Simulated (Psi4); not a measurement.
# SiF4 (silicon tetrafluoride): TPSS/6-311+G(d,p)

Aim: the vertical electron affinity of SiF4 (silicon tetrafluoride) at TPSS/6-311+G**, from 2 runs. 

The results are computed with Psi4 1.11.

5 further runs of the same task are left out: 4 that didn't finish, 1 set aside as unsound or not needed.

**Experimental background.**

The values below come from reference works and describe gaseous, tetrahedral SiF₄. The standard enthalpy of formation from the elements is −1615.0 ± 0.8 kJ/mol [1], and a second compilation gives −1614.95 ± 0.85 kJ/mol at 298.15 K [3], which is the same figure before rounding. An older value of −370 kcal/mol at 298.15 K [2] is less negative by some 16 kcal/mol, far outside those uncertainties, and is best set aside. For the Si–F bond length, 155.5 pm [7] stands beside an average of 1.561 ± 0.003 Å [8]. The usual value is close to 1.55 Å, which favours the shorter length and makes the longer one doubtful at the level of its stated uncertainty. The symmetric stretch ν₁ (A₁) is put at 800.8 cm⁻¹ [5] and 800 cm⁻¹ [6], and the antisymmetric stretch ν₃ (F₂) at 1029.6 [5], 1031 [4] and 1031.8 cm⁻¹ [6]. Of the bends, ν₂ (E) is given as 264.2 [5] and 268 cm⁻¹ [6], and ν₄ (F₂) as 388.7 [5], 389.4 [6] and 391 cm⁻¹ [4]. The widest disagreement among these frequencies is thus the 4 cm⁻¹ in ν₂, a mode that is forbidden in the infrared.

Photoelectron spectroscopy of the gas gives a Si 2p binding energy of 111.5 eV [9]. In soft X-ray absorption, Rydberg series converge to limits at 110.8 and 111.4 eV [11]; their separation of 0.6 eV matches the familiar spin–orbit splitting of Si 2p, so that they probably mark the 2p₃/₂ and 2p₁/₂ thresholds. Whether the photoelectron value is read as the 2p₃/₂ line or as the statistically weighted mean of the doublet, it lies about half an electronvolt or more above the corresponding energy from the series limits. It is the better guide to the absolute energy, because a series limit depends on the assignment and extrapolation of the series, whereas the splitting is less affected. The average dipole polarizability of the ground state is 5.45 × 10⁻²⁴ cm³ [10]. This is well above the purely electronic polarizability, roughly 3.3 × 10⁻²⁴ cm³, and the excess probably reflects the vibrational contribution of the strongly polar F₂ modes. A calculation with fixed nuclei omits that contribution and would fall far below the tabulated value.

Sources

[1] a printed reference work, on standard thermodynamic data of inorganic substances
[2] a printed reference work, on heats and free energies of formation of inorganic compounds
[3] a printed reference work, on standard thermochemical values of elements and compounds
[4] a printed reference work, on vibrational frequencies and rotational constants of small molecules
[5] a printed reference work, on vibrational frequencies of tetrahedral halogeno compounds
[6] a printed reference work, on vibrational frequencies of small polyatomic molecules
[7] a printed reference work, on bonding and geometry of period 3 fluorides
[8] a printed reference work, on bond lengths and angles of inorganic molecules
[9] a printed reference work, on core-level binding energies from photoelectron spectroscopy
[10] a printed reference work, on average electric dipole polarizabilities of molecules
[11] a printed reference work, on synchrotron absorption and photoionization spectroscopy of molecules

This is context; the session makes no direct comparison.

## 1. The structure to begin with

SiF4 has 5 atoms, charge 0, and is taken as a singlet. SMILES: `F[Si](F)(F)F`. The coordinates come from a PBE0-D4/def2-TZVP relaxation.

Bond lengths: F1–Si2 1.562 Å, Si2–F3 1.562 Å, Si2–F4 1.562 Å, Si2–F5 1.562 Å. Angles: F1–Si2–F3 109.5°, F1–Si2–F4 109.5°, F1–Si2–F5 109.5°, F3–Si2–F4 109.5°, F3–Si2–F5 109.5°, F4–Si2–F5 109.5°.

## 2. Energy and forces at TPSS/6-311+G(d,p)

f4si.json

```json
{
  "schema_name": "qcschema_input",
  "schema_version": 1,
  "molecule": {
    "schema_name": "qcschema_molecule",
    "schema_version": 2,
    "symbols": ["F", "Si", "F", "F", "F"],
    "geometry": [0.27060878, -1.49653081, 2.52932283, 0.0, 0.0, 0.0, -1.97873223, 2.16264037, 0.34345772, -0.901834, -1.82889584, -2.13357638, 2.60995744, 1.16278628, -0.73920417],
    "molecular_charge": 0,
    "molecular_multiplicity": 1,
    "fix_symmetry": "c1"
  },
  "driver": "gradient",
  "model": {
    "method": "tpss",
    "basis": "6-311+G**"
  },
  "keywords": {
    "puream": true,
    "e_convergence": 1e-09,
    "d_convergence": 1e-08,
    "scf_type": "pk",
    "dft_radial_points": 99,
    "dft_spherical_points": 590
  }
}
```

Run with:

```bash
$ psi4 --qcschema f4si.json -n 1 --memory 1600MB
```

stdout, shortened:

```text
[...]
  Running in c1 symmetry.
[...]
  Nuclear repulsion =  271.610939672797542
[...]
  Multiplicity = 1
[...]
  Nalpha       = 25
  Nbeta        = 25
[...]
    Number of basis functions: 118
[...]
   @RKS iter   1:  -689.09624039304072   -2.10444e-01   7.13523e-03 ADIIS/DIIS
[...]
   @RKS iter   9:  -689.28349166252769   -7.52607e-11   8.29901e-09 DIIS
[...]
    Orbital Energies [Eh]
    ---------------------
    Doubly Occupied:
       1A    -65.813519     2A    -24.452555     3A    -24.452555
       4A    -24.452554     5A    -24.452552     6A     -5.253896
       7A     -3.628952     8A     -3.628952     9A     -3.628952
      10A     -1.202204    11A     -1.167035    12A     -1.167033
      13A     -1.167033    14A     -0.572075    15A     -0.503051
      16A     -0.503050    17A     -0.503050    18A     -0.447311
      19A     -0.447309    20A     -0.439493    21A     -0.439493
      22A     -0.439492    23A     -0.401787    24A     -0.401786
      25A     -0.401785
[...]
  @RKS Final Energy:  -689.28349166252769
   => Energetics <=
    Nuclear Repulsion Energy =            271.6109396727975422
    One-Electron Energy =               -1498.8312290918684084
    Two-Electron Energy =                 601.0083806775393214
    DFT Exchange-Correlation Energy =     -63.0715829209961001
    Empirical Dispersion Energy =           0.0000000000000000
    VV10 Nonlocal Energy =                  0.0000000000000000
    Total Energy =                       -689.2834916625276946
[...]
 Multipole Moments:
 ------------------------------------------------------------------------------------
     Multipole            Electronic (a.u.)      Nuclear  (a.u.)        Total (a.u.)
 ------------------------------------------------------------------------------------
 L = 1.  Multiply by 2.5417464519 to convert [e a0] to [Debye]
 Dipole X            :         -0.0000023            0.0000000           -0.0000023
 Dipole Y            :          0.0000030           -0.0000000            0.0000030
 Dipole Z            :          0.0000018           -0.0000000            0.0000018
 Magnitude           :                                                    0.0000042
[...]
  -Total Gradient:
     Atom            X                  Y                   Z
    ------   -----------------  -----------------  -----------------
       1       -0.002339003599     0.012756436687    -0.021479221699
       2       -0.000001925386    -0.000003575375     0.000000864037
       3        0.016891268707    -0.018389602138    -0.002935795344
       4        0.007688757312     0.015628610890     0.018188773934
       5       -0.022176884963    -0.009836466410     0.006280579838
[...]
```

The result, in JSON:

```text
{
 "driver": "gradient",
 "model": {
  "method": "tpss",
  "basis": "6-311+G**"
 },
 "success": true,
 "return_result": [-0.0023390035989460725, 0.012756436687466427, -0.02147922169855665, -1.9253855082895427e-06, -3.575374955563787e-06, 8.640373698043389e-07, 0.01689126870678226, -0.018389602138015104, -0.0029357953438927872, 0.007688757312043271, 0.015628610889725086, 0.018188773933741242, -0.022176884962616605, -0.009836466409603506, 0.00628057983778825],
 "properties": {
  "calcinfo_nbasis": 118,
  "calcinfo_nmo": 118,
  "calcinfo_nalpha": 25,
  "calcinfo_nbeta": 25,
  "calcinfo_natom": 5,
  "nuclear_repulsion_energy": 271.61093967279754,
  "return_energy": -689.2834916625277,
  "return_gradient": [-0.0023390035989460725, 0.012756436687466427, -0.02147922169855665, -1.9253855082895427e-06, -3.575374955563787e-06, 8.640373698043389e-07, 0.01689126870678226, -0.018389602138015104, -0.0029357953438927872, 0.007688757312043271, 0.015628610889725086, 0.018188773933741242, -0.022176884962616605, -0.009836466409603506, 0.00628057983778825],
  "scf_one_electron_energy": -1498.8312290918684,
  "scf_two_electron_energy": 601.0083806775393,
  "scf_xc_energy": -63.0715829209961,
  "scf_dipole_moment": [-2.3055896622992123e-06, 2.99268494108329e-06, 1.8222703440373689e-06],
  "scf_total_energy": -689.2834916625277,
  "scf_total_gradient": [-0.0023390035989460725, 0.012756436687466427, -0.02147922169855665, -1.9253855082895427e-06, -3.575374955563787e-06, 8.640373698043389e-07, 0.01689126870678226, -0.018389602138015104, -0.0029357953438927872, 0.007688757312043271, 0.015628610889725086, 0.018188773933741242, -0.022176884962616605, -0.009836466409603506, 0.00628057983778825],
  "scf_iterations": 9
 }
}
```

Wall time 20 s (1 thread of AMD EPYC 9R45 (Zen 5), shared host); peak memory 0.71 GiB.

## 3. The doublet anion at the same level

f4si.dat

```
memory 1600 MB

molecule system {
  -1 2
  F
  Si 1 R2
  F 2 R3 1 A3
  F 2 R4 1 A4 3 D4
  F 2 R5 1 A5 3 D5

  R2 = 1.561773
  R3 = 1.561777
  A3 = 109.46955
  R4 = 1.561773
  A4 = 109.472
  D4 = -120.00035
  R5 = 1.561779
  A5 = 109.47197
  D5 = 120.00071
  units angstrom
  symmetry c1
}

set basis 6-311+G**
set reference uks
set puream true
set e_convergence 1e-09
set d_convergence 1e-08
set scf_type pk
set dft_radial_points 99
set dft_spherical_points 590
set maxiter 100

energy_value, wavefunction = gradient("tpss", return_wfn=True)
oeprop(wavefunction, "LOWDIN_CHARGES", "QUADRUPOLE", "WIBERG_LOWDIN_INDICES", title="TPSS")
```

Run with:

```bash
$ psi4 -n 1 f4si.dat f4si.out
```

f4si.out, shortened:

```text
[...]
  Running in c1 symmetry.
[...]
  Nuclear repulsion =  271.610953926185402
[...]
  Multiplicity = 2
[...]
  Nalpha       = 26
  Nbeta        = 25
[...]
    Number of basis functions: 118
[...]
   @UKS iter   1:  -688.92557026513555   -3.97740e-02   8.32080e-03 ADIIS/DIIS
[...]
   @UKS iter  11:  -689.25337597374653   -2.16005e-12   2.22402e-09 DIIS
[...]
   @S^2 Observed:                7.501636102E-01
[...]
  @UKS Final Energy:  -689.25337597374653
   => Energetics <=
    Nuclear Repulsion Energy =            271.6109539261854025
    One-Electron Energy =               -1508.1604567490796853
    Two-Electron Energy =                 610.4997417374605675
    DFT Exchange-Correlation Energy =     -63.2036148883127709
    Empirical Dispersion Energy =           0.0000000000000000
    VV10 Nonlocal Energy =                  0.0000000000000000
    Total Energy =                       -689.2533759737465289
[...]
  -Total Gradient:
     Atom            X                  Y                   Z
    ------   -----------------  -----------------  -----------------
       1        0.000001112036    -0.000057160185     0.044138523824
       2       -0.000004193474     0.000002022226    -0.000003608277
       3        0.000037487933     0.041675454746    -0.014711461996
       4        0.036109152824    -0.020863857493    -0.014714872429
       5       -0.035986815228    -0.020808679950    -0.014681157184
[...]
 Multipole Moments:
 ------------------------------------------------------------------------------------
     Multipole            Electronic (a.u.)      Nuclear  (a.u.)        Total (a.u.)
 ------------------------------------------------------------------------------------
 L = 1.  Multiply by 2.5417464519 to convert [e a0] to [Debye]
 Dipole X            :         -0.0000355           -0.0000001           -0.0000356
 Dipole Y            :          0.0001474           -0.0000001            0.0001473
 Dipole Z            :         -0.0001380            0.0000001           -0.0001379
 Magnitude           :                                                    0.0002049
 L = 2.  Multiply by 1.3450342976 to convert [e a0^2] to [Debye ang]
 Quadrupole XX       :       -140.9686603          104.5220055          -36.4466548
 Quadrupole XY       :         -0.0004243            0.0004619            0.0000376
[...]
```

It took 37 s on 1 thread of AMD EPYC 9R45 (Zen 5), shared host; peak memory 0.71 GiB.

## 4. Summary of results

At TPSS/6-311+G**:

| quantity | value |
| --- | --- |
| singlet SiF4: total energy | -689.28349 Eh |
| singlet SiF4: dipole moment | 0.00 D |
| singlet SiF4: HOMO energy | -10.93 eV |
| singlet SiF4: LUMO energy | -1.18 eV |
| singlet SiF4: HOMO–LUMO gap | 9.75 eV |
| singlet SiF4: largest force on an atom | 1.295 eV/Å |
| doublet anion: total energy | -689.25338 Eh |
| doublet anion: HOMO energy (highest over α and β) | 2.58 eV |
| doublet anion: LUMO energy (lowest over α and β) | 2.86 eV |
| doublet anion: ⟨S²⟩ | 0.750 |
| doublet anion: largest force on an atom | 2.274 eV/Å |
| vertical electron affinity (to the doublet anion) | -0.819 eV |

What this shows: The anion lies 0.82 eV (18.9 kcal/mol) above the neutral: the electron isn't bound at this level, and such a value depends on the basis. The largest force (singlet SiF4) is 1.29 eV/Å: the shape isn't a stationary point for this species at this level. The HOMO (doublet anion) lies at positive energy, 2.58 eV, as semi-local functionals often give for anions; only total energies tell whether the electron is bound.
